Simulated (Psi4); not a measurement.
# wB97X-D/def2-QZVPPD (density fitting, core potential, sweep point 7) run of H2Te (hydrogen telluride)

What is the vertical electron affinity of H2Te (hydrogen telluride) at wB97X-D/def2-QZVPPD (density fitting, core potential, sweep point 7)? 

Program for the calculation: Psi4 1.11.

**Experimental background.**

Hydrogen telluride, H₂Te: measured properties of the free molecule

Q: How long is the Te–H bond?
A: Reference works give 1.653 Å for the gas, an r₀ value for the ground state from infrared spectroscopy [1], and 1.658 Å [5]. A third compiled figure, 169 pm [6], is old and too long; the usual length is about 1.66 Å. The two shorter values suit a general check of a computed geometry, but their 0.005 Å difference is not a fine test.

Q: What is the H–Te–H angle?
A: It is close to a right angle. Compiled values for the gas are 90.3° [2] and, for the r₀ structure, 90.2° [4]. An older value of 89.5 ± 1° [3] covers both within its uncertainty.

Q: What are the rotational constants?
A: For the ground vibrational level, a reference work lists A₀ = 6.248, B₀ = 6.097 and C₀ = 3.036 cm⁻¹ [4]. A₀ and B₀ differ by only 0.151 cm⁻¹, so the molecule is close to an oblate symmetric top.

Q: Where does the bending vibration lie?
A: The compiled value for ν₂ in the electronic ground state, X ¹A₁, is 860.79 cm⁻¹, from infrared spectroscopy of the gas [1]. This is an observed, anharmonic frequency; a calculated harmonic one should lie higher, by roughly 2 %.

Q: How much energy removes the first electron?
A: The first ionisation potential is 9.138 eV, a reference-work value taken from the limit of a Rydberg series in the ultraviolet absorption of the gas [1]. The matching calculated quantity is the energy difference between ion and molecule, not an orbital energy.

Sources

[1] a printed reference work, on molecular constants of electronic states of triatomic hydrides
[2] a printed reference work, on bond lengths and angles of gas-phase molecules
[3] a printed reference work, on bond angles and ionic crystal lattice energies
[4] a printed reference work, on rotational constants and geometry of small molecules
[5] a printed reference work, on equilibrium geometries of small hydride molecules
[6] a printed reference work, on bonding and hybridisation in main-group hydrides

The runs below aren't set against these values.

## 1. The molecule

H2Te has 3 atoms, charge 0, and is taken as a singlet. SMILES: `[TeH2]`. The coordinates come from a PBE0-D4/def2-TZVP relaxation.

Bond lengths: Te1–H2 1.656 Å, Te1–H3 1.656 Å. Angles: H2–Te1–H3 90.4°.

## 2. The energy at wB97X-D/def2-QZVPPD (density fitting, core potential, sweep point 7)

Input file calc.inp:

```
memory 1.6 GB

molecule mol {
  0 1
  Te     0.579000    -0.464000     0.259000
  H      0.251700     1.159200     0.266100
  H     -0.841600    -0.760100    -0.538300
  symmetry c1
}

set basis def2-QZVPPD
set puream true
set scf_type df
set dft_radial_points 99
set dft_spherical_points 590

E, wfn = energy('wb97x-d', return_wfn=True)
```

Command:

```bash
$ psi4 -n 1 calc.inp calc.out
```

calc.out, cut to the lines that bear on the results:

```text
[...]
    !!!  WARNING: ECP capability is in beta. Please check occupations closely.  !!!
[...]
  Running in c1 symmetry.
[...]
  Nuclear repulsion =   15.565328682154320
[...]
  Multiplicity = 1
[...]
  Nalpha       = 13
  Nbeta        = 13
[...]
    Number of basis functions: 157
[...]
   @DF-RKS iter   1:  -268.86604507780498   -1.89610e+00   6.15341e-03 DIIS/ADIIS
[...]
   @DF-RKS iter   8:  -269.29297567566317   -7.21666e-08   3.52540e-07 DIIS
[...]
    Orbital Energies [Eh]
    ---------------------
    Doubly Occupied:
       1A     -6.383426     2A     -4.513774     3A     -4.509939
       4A     -4.501620     5A     -1.699679     6A     -1.697734
       7A     -1.690085     8A     -1.686787     9A     -1.685999
      10A     -0.740815    11A     -0.467840    12A     -0.413780
      13A     -0.306952
[...]
  @DF-RKS Final Energy:  -269.29297567566317
   => Energetics <=
    Nuclear Repulsion Energy =             15.5653286821543198
    One-Electron Energy =                -499.3312827953443502
    Two-Electron Energy =                 229.2981477824441470
    DFT Exchange-Correlation Energy =     -14.8249606697462788
    Empirical Dispersion Energy =          -0.0002086751709828
    VV10 Nonlocal Energy =                  0.0000000000000000
    Total Energy =                       -269.2929756756631718
[...]
 Multipole Moments:
 ------------------------------------------------------------------------------------
     Multipole            Electronic (a.u.)      Nuclear  (a.u.)        Total (a.u.)
 ------------------------------------------------------------------------------------
 L = 1.  Multiply by 2.5417464519 to convert [e a0] to [Debye]
 Dipole X            :          2.8515365           -2.8980308           -0.0464943
 Dipole Y            :         -1.9873091            2.0196176            0.0323086
 Dipole Z            :         -0.0000066           -0.0000000           -0.0000066
 Magnitude           :                                                    0.0566177
[...]
```

Wall time 16 s (1 thread of Intel Xeon Platinum 8259CL at 2.50GHz (Skylake/Cascade Lake), shared host); peak memory 1.1 GiB.

## 3. The doublet anion at the same level

Input file job.in:

```
memory 1.6 GB

molecule {
  -1 2
  Te     0.579000    -0.464000     0.259000
  H      0.251700     1.159200     0.266100
  H     -0.841600    -0.760100    -0.538300
  symmetry c1
}

set {
  basis                def2-QZVPPD
  reference            uks
  puream               true
  scf_type             df
  dft_radial_points    99
  dft_spherical_points 590
  maxiter              150
}

energy('wb97x-d')
```

Command:

```bash
$ psi4 job.in job.out -n 1
```

job.out, cut to the lines that bear on the results:

```text
[...]
    !!!  WARNING: ECP capability is in beta. Please check occupations closely.  !!!
[...]
  Running in c1 symmetry.
[...]
  Nuclear repulsion =   15.565328682154320
[...]
  Multiplicity = 2
[...]
  Nalpha       = 14
  Nbeta        = 13
[...]
    Number of basis functions: 157
[...]
   @DF-UKS iter   1:  -268.58755853851704   -1.61761e+00   7.08108e-03 ADIIS/DIIS
[...]
   @DF-UKS iter  22:  -269.26031365636004    5.04979e-07   9.06563e-07 DIIS
[...]
   @S^2 Observed:                7.509236020E-01
[...]
    Orbital Energies [Eh]
    ---------------------
    Alpha Occupied:
       1A     -6.239299     2A     -4.368912     3A     -4.365863
       4A     -4.358250     5A     -1.555008     6A     -1.552858
       7A     -1.545905     8A     -1.543323     9A     -1.542559
      10A     -0.597263    11A     -0.326965    12A     -0.273750
      13A     -0.166902    14A      0.032639
    Alpha Virtual:
      15A      0.123517    16A      0.132809    17A      0.139335
      18A      0.151004    19A      0.212760    20A      0.224014
      21A      0.229747    22A      0.232814    23A      0.255200
      24A      0.269493    25A      0.291641    26A      0.294274
[...]
  @DF-UKS Final Energy:  -269.26031365636004
   => Energetics <=
    Nuclear Repulsion Energy =             15.5653286821543198
    One-Electron Energy =                -503.0278754336849261
    Two-Electron Energy =                 233.0578996010160608
    DFT Exchange-Correlation Energy =     -14.8554578306744869
    Empirical Dispersion Energy =          -0.0002086751709828
    VV10 Nonlocal Energy =                  0.0000000000000000
    Total Energy =                       -269.2603136563600401
[...]
 Multipole Moments:
 ------------------------------------------------------------------------------------
     Multipole            Electronic (a.u.)      Nuclear  (a.u.)        Total (a.u.)
 ------------------------------------------------------------------------------------
 L = 1.  Multiply by 2.5417464519 to convert [e a0] to [Debye]
 Dipole X            :          1.9951995           -2.8980308           -0.9028313
 Dipole Y            :         -1.3591597            2.0196176            0.6604579
 Dipole Z            :         -0.0000154           -0.0000000           -0.0000154
 Magnitude           :                                                    1.1186192
[...]
```

Wall time 43 s (1 thread of Intel Xeon Platinum 8259CL at 2.50GHz (Skylake/Cascade Lake), shared host); peak memory 1.1 GiB.

## 4. Summary of results

Level: wB97X-D/def2-QZVPPD (density fitting, core potential, sweep point 7).

| quantity | value |
| --- | --- |
| singlet H2Te: total energy | -269.29298 Eh |
| singlet H2Te: dipole moment | 0.14 D |
| singlet H2Te: HOMO energy | -8.35 eV |
| singlet H2Te: LUMO energy | 0.88 eV |
| singlet H2Te: HOMO–LUMO gap | 9.24 eV |
| singlet H2Te: dispersion energy | -0.55 kJ/mol |
| doublet anion: total energy | -269.26031 Eh |
| doublet anion: HOMO energy (highest over α and β) | 0.89 eV |
| doublet anion: LUMO energy (lowest over α and β) | 3.36 eV |
| doublet anion: dispersion energy | -0.55 kJ/mol |
| doublet anion: ⟨S²⟩ | 0.751 |
| vertical electron affinity (to the doublet anion) | -0.889 eV |

The anion lies 0.89 eV (85.8 kJ/mol) above the neutral: the electron isn't bound at this level, and such a value depends on the basis. The HOMO (doublet anion) lies at positive energy, 0.89 eV; only total energies tell whether the electron is bound.
